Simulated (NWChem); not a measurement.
**doublet CS+: levels of theory compared**

Aim: a comparison of 6 runs (UHF/cc-pVTZ, UPBE/cc-pVTZ, USVWN5/cc-pVTZ, UMP2/cc-pVTZ, UCCSD/cc-pVTZ, UCCSD(T)/cc-pVTZ) of doublet CS+. 

Program for the calculation: NWChem 7.3.0.

**What is known from experiment.**

Carbon monosulfide is a diatomic molecule, described here in the gas phase. The values are compiled ones from reference works.

The equilibrium distance between carbon and sulfur is given as 1.53 Å [5], and a second compilation puts the bond length at 1.5349 Å [7], which rounds to the same figure. The rotational constant of the vibrational ground state, B₀, is 0.817085 cm⁻¹ [9]. Zero-point vibration makes B₀ smaller, by roughly 0.4 %, than the constant Bₑ that follows from a calculated equilibrium bond length.

The electric dipole moment is listed as 1.958 D [4] and as 1.98 D [5], a difference of about 0.02 D.

For the first ionisation energy, one compilation gives 11.33 ± 0.01 eV [1] and another 11.71 eV [2]. The higher figure is an old one and lies well above the usual value of about 11.3 eV, so the lower is to be preferred. Electron spectroscopy gives a vertical ionisation energy of 11.4 eV for the outermost valence shell [3]; this refers to ionisation at the geometry of the neutral molecule, and is to be compared with a calculation in which the ion is not allowed to relax. The electron affinity is small, at 0.21 eV [6] or 0.20 eV [2].

The energy needed to break the molecule into its atoms is listed as 173.6 ± 3.5 kcal/mol [7], an old value; more recent work places it slightly lower. The proton affinity, which measures the energy released when the gaseous molecule takes up a proton, is 791.5 kJ/mol [8].

Sources

[1] a printed reference work, on ionization potentials of gas-phase molecules
[2] a printed reference work, on absolute electronegativity and hardness of atoms and ligands
[3] a printed reference work, on molecular photoionization in astrophysics and aeronomy
[4] a printed reference work, on electric dipole moments of small molecules
[5] a printed reference work, on bond lengths and dipole moments of small molecules
[6] a printed reference work, on molecular dipole moments, polarizabilities and electron affinities
[7] a printed reference work, on bond lengths and energies of heteronuclear diatomics
[8] a printed reference work, on gas-phase proton affinities of small molecules
[9] a printed reference work, on infrared, rotational and Raman spectroscopy of small molecules

This is context; the session makes no direct comparison.

### 1 The system as given

CS+ has 2 atoms, charge +1, and is taken as a doublet. SMILES of the parent species: `[C-]#[S+]`. The bond length is the one measured for the parent species. That shape belongs to the parent species and isn't relaxed for this state.

Bond lengths: C1–S2 1.535 Å.

### 2 A single-point energy at UHF/cc-pVTZ (run 1)

The input, geom.nw:

```
START geom
TITLE "carbon monosulfide"
memory total 2200 mb
charge 1

GEOMETRY units angstroms noautosym nocenter noautoz
C        0.000000       0.000000       0.000000
S        0.000000       0.000000       1.534941
END

BASIS spherical bse
C library cc-pVTZ
S library cc-pVTZ
END

SCF
doublet
uhf
thresh 1e-08
maxiter 80
print low
END

TASK scf energy
```

Started as:

```sh
$ nwchem geom.nw > geom.out
```

Standard output:

```text
[...]
  functions       =    64
[...]
  wavefunction    = UHF
[...]
         Total SCF energy =   -434.989107236482
      One electron energy =   -658.246290528453
      Two electron energy =    190.160786815514
 Nuclear repulsion energy =     33.096396476458
                       Sz =      0.5000
                 Sz(Sz+1) =      0.7500
                      S^2 =      1.6031
[...]
```

It took 59 s on 1 thread of Intel Xeon Platinum 8259CL at 2.50GHz (Skylake/Cascade Lake), shared host; peak memory 0.098 GiB.

### 3 A single-point energy at UPBE/cc-pVTZ (run 2)

The input, cs.nw:

```
start cs
title "CS PBE"
memory 2200 mb
charge 1
geometry units angstroms noautosym nocenter noautoz
  C        0.000000       0.000000       0.000000
  S        0.000000       0.000000       1.534941
end
basis spherical bse
  * library cc-pVTZ
end
dft
  xc xpbe96 cpbe96
  mult 2
  grid xfine
  convergence energy 1e-08
  iterations 100
  mulliken
  print low
end
task dft energy
```

Started as:

```sh
$ nwchem cs.nw > cs.out
```

Standard output:

```text
[...]
 d= 0,ls=0.0,diis     1   -435.2794202824 -4.68D+02  1.67D-02  1.09D+00     3.3
[...]
 d= 0,ls=0.0,diis    13   -435.6081686837 -9.44D-10  9.80D-08  1.86D-10    29.6
[...]
         Total DFT energy =     -435.608168683702
      One electron energy =     -658.468489734400
           Coulomb energy =      220.176214832123
    Exchange-Corr. energy =      -30.412290257883
 Nuclear repulsion energy =       33.096396476458
[...]
      Total Density - Mulliken Population Analysis
     ---------------------------------------------
    Atom       Charge   Shell Charges
 -----------   ------   -------------------------------------------------------
    1 C    6     5.66   1.95  0.24  0.91  0.32  0.66  1.17  0.34  0.01  0.05  0.01
    2 S   16    15.34   2.00  1.84  0.26  1.24  0.53  5.80  0.85  2.13  0.58  0.04  0.06  0.01
[...]
      <S2> =      0.7831 (Exact =     0.7500)
[...]
```

Wall time 30 s (1 thread of Intel Xeon Platinum 8259CL at 2.50GHz (Skylake/Cascade Lake), shared host); peak memory 0.11 GiB.

Runs 3 to 5 aren't shown in full; the table further down has their settings and results.

### 4 A single-point energy at UCCSD(T)/cc-pVTZ (run 6)

The input, mol.xyz:

```xyz
2

C      0.000000     0.000000     0.000000
S      0.000000     0.000000     1.534941
```

The input, mol.nw:

```
start mol
memory 2200 mb
charge 1

geometry units angstroms noautosym nocenter noautoz
   load mol.xyz
end

basis spherical bse
   * library cc-pVTZ
end

scf
   doublet
   uhf
   thresh 1e-08
   maxiter 80
end

tce
   scf
   ccsd(t)
   freeze core 6
   maxiter 60
end

task tce energy
```

Started as:

```sh
$ nwchem mol.nw > mol.out
```

Standard output:

```text
[...]
  functions       =    64
[...]
  wavefunction    = UHF
[...]
         Total SCF energy =   -434.989107236631
      One electron energy =   -658.246290528575
      Two electron energy =    190.160786815486
 Nuclear repulsion energy =     33.096396476458
                       Sz =      0.5000
                 Sz(Sz+1) =      0.7500
                      S^2 =      1.6031
[...]
         Wavefunction type : Unrestricted Hartree-Fock
          No. of electrons :    21
[...]
         Spin multiplicity : doublet
[...]
 CCSD total energy / hartree       =      -435.258307312607940
[...]
 CCSD[T] total energy / hartree       =      -435.279501174515303
[...]
 CCSD(T) total energy / hartree       =      -435.276667423879132
[...]
```

Wall time 83 s (1 thread of Intel Xeon Platinum 8259CL at 2.50GHz (Skylake/Cascade Lake), shared host); peak memory 0.49 GiB.

### 5 Overview of the runs

```csv
run,level,iteration cap,module,energy (Eh),⟨S²⟩,wall time
1,UHF/cc-pVTZ,80,scf,-434.989107,1.603,59 s
2,UPBE/cc-pVTZ,100,dft,-435.608169,0.783,30 s
3,USVWN5/cc-pVTZ,100,dft,-434.097128,0.781,23 s
4,UMP2/cc-pVTZ,80,mp2,-435.204894,1.603,65 s
5,UCCSD/cc-pVTZ,80,tce,-435.258307,1.603,77 s
6,UCCSD(T)/cc-pVTZ,80,tce,-435.276667,1.603,83 s
```

### 6 Outcome

| quantity | value |
| --- | --- |
| run 6: total energy | -435.27667 Eh |
| run 6: HOMO energy (Hartree–Fock orbitals) (highest over α and β) | -21.75 eV |
| run 6: LUMO energy (Hartree–Fock orbitals) (lowest over α and β) | -7.29 eV |
| run 6: correlation energy (6 core orbitals frozen) | -287.6 mEh |
| run 6: (T) correction | -18.36 mEh |
| run 6: ⟨S²⟩ of the reference determinant | 1.603 |

What this shows: Below the UHF energy at the same shape and in the same basis (cc-pVTZ): UMP2 -215.8 mEh; UCCSD -269.2 mEh; UCCSD(T) -287.6 mEh. Totals of different functionals can't be ranked against each other. Spin contamination of the reference: run 1 ⟨S²⟩ = 1.60, run 4 ⟨S²⟩ = 1.60, run 5 ⟨S²⟩ = 1.60, run 6 ⟨S²⟩ = 1.60. Where it is this large, the reference is a mixture of spin states, and values that rest on it are in doubt. All runs together took 5.6 min, the longest 83 s.
